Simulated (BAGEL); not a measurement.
# One shape, several levels: SiF2 (SMILES F[Si]F)

Aim: a comparison of 6 runs (HF/STO-3G, HF/3-21G, B3LYP/6-31G, B3LYP/6-31G*, CASCI(8 orbitals)/def2-SV(P), CASCI(4,4)/6-31G*) of SiF2. 

The calculation is run with BAGEL 1.2.2.

5 further runs of the same task are left out: 1 that didn't finish, 4 set aside as unsound or not needed.

**What is known from experiment.**

The species is the free difluorosilylene molecule, with a singlet ground state, X ¹A₁. All values are taken from reference works.

Geometry offers the most direct comparison. Microwave spectroscopy gives an equilibrium Si–F distance of 1.590 Å and an equilibrium F–Si–F angle of 100.8° [5], which correspond to the minimum of a calculated potential surface. The effective r₀ angle is 101.0° [4]. The rotational constants A₀ = 1.021, B₀ = 0.294 and C₀ = 0.228 cm⁻¹ [4] belong to the ground vibrational level, so constants computed from a static geometry differ from them by vibrational averaging.

For the gas, the symmetric stretch is given as 853 cm⁻¹ and the bend as 344 cm⁻¹ [3]. A second compilation puts the bend at 345 cm⁻¹, listed with matrix data but possibly from gas-phase work, and the symmetric and antisymmetric stretches of the matrix-isolated molecule at 851.5 and 864.6 cm⁻¹ [2]. These are observed fundamentals. Harmonic frequencies should lie above them, by roughly 10 cm⁻¹ for the stretches and less for the bend. The matrix values also contain a shift due to the host, which a calculation on the free molecule leaves out.

The electric dipole moment of the singlet is 1.23 ± 0.02 D [1].

Two excited states have r₀ structures from electronic spectroscopy. The triplet ³B₁ has a bond length of 1.586 Å and an angle of 113.1°, and the singlet ¹B₁ has 1.601 Å and 115.9° [3]. The origin T₀₀ of the triplet lies 26319.478 cm⁻¹ above the ground state [3]. It connects the lowest vibrational levels of the two states, so its counterpart is the adiabatic energy difference corrected for the change in zero-point energy, not the vertical excitation energy. The singlet A ¹B₁ is excited from the ground state at 225 nm in laser-induced fluorescence on fluorine-containing plasmas [6]. That wavelength marks a vibronic transition and is likewise no measure of the vertical energy.

The enthalpy of formation is much less settled. The values for the gas are −638 ± 6 kJ/mol at 298 K [9], −619 ± 17 kJ/mol from tensimetric work [7], −587.85 kJ/mol [8] and −582 kJ/mol from transpiration measurements [7]. The first two agree within their uncertainties. The last two are older values and carry less weight. With 56 kJ/mol between the extremes, the set can expose a gross error in a computed enthalpy but cannot rank good methods.

The first ionisation energy of 11.29 ± 0.1 eV, from retarding-potential-difference electron impact [10], is an old threshold. Later values are lower, near 10.8 eV, and it is a poor target for calculation.

Sources

[1] a printed reference work, on gas-phase electric dipole moments of inorganic molecules
[2] a printed reference work, on vibrational frequencies of triatomic metal halides
[3] a printed reference work, on spectroscopy of triatomic heavy carbene analogs
[4] a printed reference work, on rotational constants and geometry of small molecules
[5] a printed reference work, on gas-phase molecular structures of inorganic molecules
[6] a printed reference work, on laser-induced fluorescence detection of plasma species
[7] a printed reference work, on structures and heats of formation of silylenes
[8] a printed reference work, on thermochemical and exergy tables of inorganic chemicals
[9] a printed reference work, on enthalpies of formation of free radicals
[10] a printed reference work, on ionization and appearance potentials of silicon compounds

This is context; the session makes no direct comparison.

## (1) The system as given

SiF2 has 3 atoms, charge 0, and is taken as a singlet. SMILES: `F[Si]F`. Geometry: relaxed at PBE0-D4/def2-TZVP.

Bond lengths: F1–Si2 1.602 Å, Si2–F3 1.602 Å. Angles: F1–Si2–F3 100.6°.

## (2) The energy at HF/STO-3G (run 1)

hf.json

```json
{ "bagel": [

{
  "title": "molecule",
  "basis": "sto-3g",
  "df_basis": "qzvpp-jkfit",
  "geometry": [
    { "atom": "F", "xyz": [     0.31426145,     2.35611053,     0.43350317 ] },
    { "atom": "Si", "xyz": [    -1.12419807,    -0.08768329,    -0.62379859 ] },
    { "atom": "F", "xyz": [     0.80993662,    -2.26842724,     0.19029542 ] }
  ]
},

{
  "title": "hf",
  "df": "false"
},

{
  "title": "print",
  "file": "orbitals.molden",
  "orbitals": "true"
}

]}
```

Started as:

```console
$ BAGEL_NUM_THREADS=1 BAGEL hf.json > hf.out
```

What it wrote:

```text
* using 1 threads per process

  ===============================================================
  ===============================================================

  *** Geometry ***

  { "atom" : "F", "xyz" : [      0.314261,      2.356111,      0.433503 ] },
  { "atom" : "Si", "xyz" : [     -1.124198,     -0.087683,     -0.623799 ] },
  { "atom" : "F", "xyz" : [      0.809937,     -2.268427,      0.190295 ] },

  Number of auxiliary basis functions:      282

  Since a DF basis is specified, we compute 2- and 3-index integrals:
    o Being stored without compression. Storage requirement is 0.001 GB

  Number of basis functions:       19
  Number of electrons      :       32

    * METHOD: MOLECULE                             0.03

  *** RHF ***

  === Nuclear Repulsion ===
   100.6584137578

      * DIIS with orbital gradients will be used.

  === RHF iteration (sto-3g) ===
      0       -481.58246446          0.02931029           0.01
      1       -481.67847913          0.00660828           0.01
      2       -481.68352068          0.00127324           0.01
      3       -481.68386388          0.00030949           0.01
      4       -481.68389231          0.00010655           0.01
      5       -481.68389527          0.00002681           0.01
      6       -481.68389545          0.00000804           0.01
      7       -481.68389547          0.00000138           0.01
      8       -481.68389547          0.00000041           0.01
      9       -481.68389547          0.00000015           0.01
     10       -481.68389547          0.00000003           0.01
     11       -481.68389547          0.00000001           0.01
    * SCF iteration converged.

    * Permanent dipole moment:
           (    0.304983,     0.023779,     0.169229) a.u.

    * METHOD: HF                                   0.12

    * METHOD: PRINT                                0.00

  ===============================================================
```

It took 0.74 s on 1 thread of AMD EPYC 9R14 (Zen 4), shared host; peak memory 0.08 GiB.

## (3) A single-point energy at HF/3-21G (run 2)

input.json

```json
{ "bagel": [

{
  "title": "molecule",
  "basis": "3-21g",
  "df_basis": "qzvpp-jkfit",
  "angstrom": true,
  "geometry": [
    { "atom": "F", "xyz": [    0.166300,    1.246800,    0.229400 ] },
    { "atom": "Si", "xyz": [   -0.594900,   -0.046400,   -0.330100 ] },
    { "atom": "F", "xyz": [    0.428600,   -1.200400,    0.100700 ] }
  ]
},
{
  "title": "hf",
  "df": false
},
{
  "title": "print",
  "file": "orbitals.molden",
  "orbitals": true
}

]}
```

Started as:

```console
$ BAGEL_NUM_THREADS=1 BAGEL input.json > input.out
```

What it wrote:

```text
* using 1 threads per process

  ===============================================================
  ===============================================================

  *** Geometry ***

  { "atom" : "F", "xyz" : [      0.314261,      2.356111,      0.433503 ] },
  { "atom" : "Si", "xyz" : [     -1.124198,     -0.087683,     -0.623799 ] },
  { "atom" : "F", "xyz" : [      0.809937,     -2.268427,      0.190295 ] },

  Number of auxiliary basis functions:      282

  Since a DF basis is specified, we compute 2- and 3-index integrals:
    o Being stored without compression. Storage requirement is 0.002 GB

  Number of basis functions:       31
  Number of electrons      :       32

    * METHOD: MOLECULE                             0.04

  *** RHF ***

  === Nuclear Repulsion ===
   100.6584136052

      * DIIS with orbital gradients will be used.

  === RHF iteration (3-21g) ===
      0       -485.06904599          0.05008698           0.01
      1       -485.25268971          0.02592214           0.01
      2       -485.29760369          0.00318673           0.01
      3       -485.29906481          0.00062097           0.01
      4       -485.29913576          0.00029742           0.01
      5       -485.29914885          0.00007038           0.01
      6       -485.29914993          0.00001459           0.01
      7       -485.29914998          0.00000258           0.01
      8       -485.29914998          0.00000110           0.01
      9       -485.29914998          0.00000033           0.01
     10       -485.29914998          0.00000008           0.01
     11       -485.29914998          0.00000003           0.01
     12       -485.29914998          0.00000001           0.01
    * SCF iteration converged.

    * Permanent dipole moment:
           (    0.521986,     0.040704,     0.289640) a.u.

    * METHOD: HF                                   0.14

    * METHOD: PRINT                                0.00

  ===============================================================
```

Run time: 0.82 s. Hardware: 1 thread of AMD EPYC 9R14 (Zen 4), shared host; peak memory 0.08 GiB.

Runs 3 to 5 aren't shown in full; the table further down has their settings and results.

## (4) The energy at CASCI(4,4)/6-31G(d) (DCG, density fitting with svp-jkfit, Cartesian functions) (run 6)

input.json

```json
{ "bagel" : [

{
  "title" : "molecule",
  "basis" : "6-31gs.json",
  "df_basis" : "svp-jkfit",
  "angstrom" : true,
  "cartesian" : true,
  "geometry" : [
    { "atom" : "F", "xyz" : [    0.166300,    1.246800,    0.229400 ] },
    { "atom" : "Si", "xyz" : [   -0.594900,   -0.046400,   -0.330100 ] },
    { "atom" : "F", "xyz" : [    0.428600,   -1.200400,    0.100700 ] }
  ]
},
{
  "title" : "hf"
},
{
  "title" : "dhf",
  "gaunt" : true,
  "breit" : false
},
{
  "title" : "zfci",
  "state" : [1],
  "ncore" : 14,
  "norb" : 4,
  "gaunt" : true,
  "breit" : false
}

]}
```

The basis set 6-31G* is read from a file made from the Basis Set Exchange's data (not shown).

Started as:

```console
$ BAGEL_NUM_THREADS=1 BAGEL input.json > input.out
```

What it wrote:

```text
* using 1 threads per process

  ===============================================================
  ===============================================================

  Cartesian basis functions are used
  *** Geometry ***

  { "atom" : "F", "xyz" : [      0.314261,      2.356111,      0.433503 ] },
  { "atom" : "Si", "xyz" : [     -1.124198,     -0.087683,     -0.623799 ] },
  { "atom" : "F", "xyz" : [      0.809937,     -2.268427,      0.190295 ] },

  Number of auxiliary basis functions:      341

  Since a DF basis is specified, we compute 2- and 3-index integrals:
    o Being stored without compression. Storage requirement is 0.007 GB

  Number of basis functions:       49
  Number of electrons      :       32

    * METHOD: MOLECULE                             0.06

[... 15 lines left out ...]
    * Permanent dipole moment:
[... 20 lines left out ...]
imaginary part of energy is nonzero!! Perhaps Fock is not Hermite for some reasons 1.846209709e-11
[... 7 lines left out ...]
imaginary part of energy is nonzero!! Perhaps Fock is not Hermite for some reasons -1.794131568e-11
[... 25 lines left out ...]
imaginary part of energy is nonzero!! Perhaps Fock is not Hermite for some reasons 6.983513088e-12
[... 18 lines left out ...]
                 * error                                       0.00
[... 4 lines left out ...]
                 * error                                       0.00
[... 4 lines left out ...]
                 * error                                       0.00
[... 4 lines left out ...]
                 * error                                       0.00
[... 4 lines left out ...]
                 * error                                       0.00
[... 4 lines left out ...]
                 * error                                       0.00
[... 3 lines left out ...]
     * ci vector, state   0

     * ci vector, state   0

     * ci vector, state   0
       22..  (-0.9910143770,-0.0000000001)
       2.2.  (-0.1175854004,-0.0139382862)
       2..2  (-0.0271414499,0.0555265997)

     * ci vector, state   0

     * ci vector, state   0

    * METHOD: ZFCI                                 2.81

  ===============================================================
```

Wall time 33 s (1 thread of AMD EPYC 9R14 (Zen 4), shared host); peak memory 0.5 GiB.

## (5) Overview of the runs

| run | level | integral approximation | number of roots | energy (Eh) | dipole moment (D) | HOMO energy (eV) | LUMO energy (eV) | wall time |
| --- | --- | --- | --- | --- | --- | --- | --- | --- |
| 1 | HF/STO-3G | none | – | -481.683895 | 0.89 | -6.85 | 6.81 | 0.74 s |
| 2 | HF/3-21G | none | – | -485.299150 | 1.52 | -10.94 | 1.15 | 0.82 s |
| 3 | B3LYP/6-31G (density fitting with qzvpp-jkfit) | qzvpp-jkfit | – | -489.167676 | 1.53 | -8.24 | -2.59 | 1.5 s |
| 4 | B3LYP/6-31G* (density fitting with qzvpp-jkfit, spherical functions) | qzvpp-jkfit | – | -489.253883 | 0.90 | -7.87 | -2.04 | 1.6 s |
| 5 | CASCI(8 orbitals)/def2-SV(P) (density fitting with svp-jkfit) | svp-jkfit | 1 | -487.657045 | 1.51 | – | – | 0.82 s |
| 6 | CASCI(4,4)/6-31G* (DCG, density fitting with svp-jkfit, Cartesian functions) | svp-jkfit | – | -488.611083 | – | – | – | 33 s |

## (6) What came out

| quantity | value |
| --- | --- |
| run 6: total energy | -488.61108 Eh |

**Reading.** Over runs 1, 2, 3, 4, 5 the dipole moment (its size) runs from 0.89 D (HF/STO-3G) to 1.53 D (B3LYP/6-31G). The two ends differ in method and basis. Over runs 1, 2, 3, 4 the HOMO–LUMO gap runs from 5.64 eV (B3LYP/6-31G) to 13.65 eV (HF/STO-3G). Some runs of one species differ in core potentials or relativity; totals across that change don't compare. In run 1 the basis is minimal, so the values are rough. All runs together took 38 s, the longest 33 s.
